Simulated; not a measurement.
**A single-point run on KI**

The system is KI, a database structure at a slightly changed volume. Wanted, at the geometry given: whether it is a metal or has a gap, how the charge is shared and how far the cell is from equilibrium.

All numbers below are computed with an electronic-structure code (DFT, HSE06, no spin polarisation, plane waves, PAW).

## (1) The system as given

It takes space group Fm-3m (No. 225, cubic). Conventional cell: a = 7.016 Å, b = 7.016 Å, c = 7.016 Å, α = 90.00°, β = 90.00°, γ = 90.00°. K (site symmetry m-3m) is surrounded by 6 I at 3.51 Å. Around I (site symmetry m-3m) lie 6 K at 3.51 Å.

Its coordinates follow in the input file.

## (2) The run

File input.yaml:

```yaml
crystal:
  lattice:
    - [0.0, 3.507905, 3.507905]
    - [3.507905, 0.0, 3.507905]
    - [3.507905, 3.507905, 0.0]
  atoms:
    - { symbol: K, position: [0.0, 0.0, 0.0] }
    - { symbol: I, position: [0.5, 0.5, 0.5] }
  symmetry: { tolerance: 0.0003 }
kpoints:
  mp_grid: { grid: [3, 3, 3], shift: [0, 0, 0] }
magnetization:
  spin_polarized: false
scf:
  occupations: { method: fermi_dirac }
hamiltonian:
  pseudopotentials: { kind: paw }
  xc: hse06
basis:
  ecutwfc: 420
  fft_grid_basis: typed
output:
  forces: true
  stress: true
  eigenvalues: true
  bader: true
  populations: true
  elf: true
  write_potential: true
  volumetric_format: npy
  dos:
    e_range: [-12, 8]
    de: 0.05
    projected: { site_lists: { I: [I], K: [K] } }
```

**Question.** What will these runs give? Wanted: largest force; pressure; gap; Bader charges.

The runs gave:

```
                                      quantity               value
                                 largest force          0.000 eV/Å
                                      pressure             0.7 GPa
formation energy (elements from separate runs)       -1.63 eV/atom
                                    gap (mesh)     5.02 eV, direct
                                 Bader charges  K +0.83, I -0.83 e
```

There is a gap of 5.02 eV, direct at the points sampled. Spin-orbit coupling is left out, and with elements this heavy it can move the gap by tenths of an eV. By Bader's partition K gives up most (+0.83 e) and I takes most (-0.83 e). Set against separate runs on the elements (K bcc, solid I2 (Cmce)), it forms at -1.63 eV per atom, so it holds against falling apart into elements. At the density minimum between K and I (3.51 Å) the ELF is 0.03 and the density 0.07 e/Å³, a closed-shell (ionic or weak) contact.

Measured gap of KI: 6.32 eV (a printed reference work, monograph). This calculation gives 5.02 eV (-20.5 %). The calculation is for zero temperature, without spin-orbit coupling, at a pressure of 0.7 GPa, and reads a Kohn-Sham gap on the points sampled.

Caveats: hybrid functional on a coarse k mesh, so gap or metal on the mesh may not be true; the exchange threshold is loose for a stress; the SCF threshold is loose for a stress.

**Sources of the measured values.**

From a printed reference work, monograph, for a bulk crystal of KI: band gap 6.32 eV.

Timing: the run behind this (2 atoms in its input) needed 11 s of wall time on 2 threads (processor not recorded). The program was a development build.
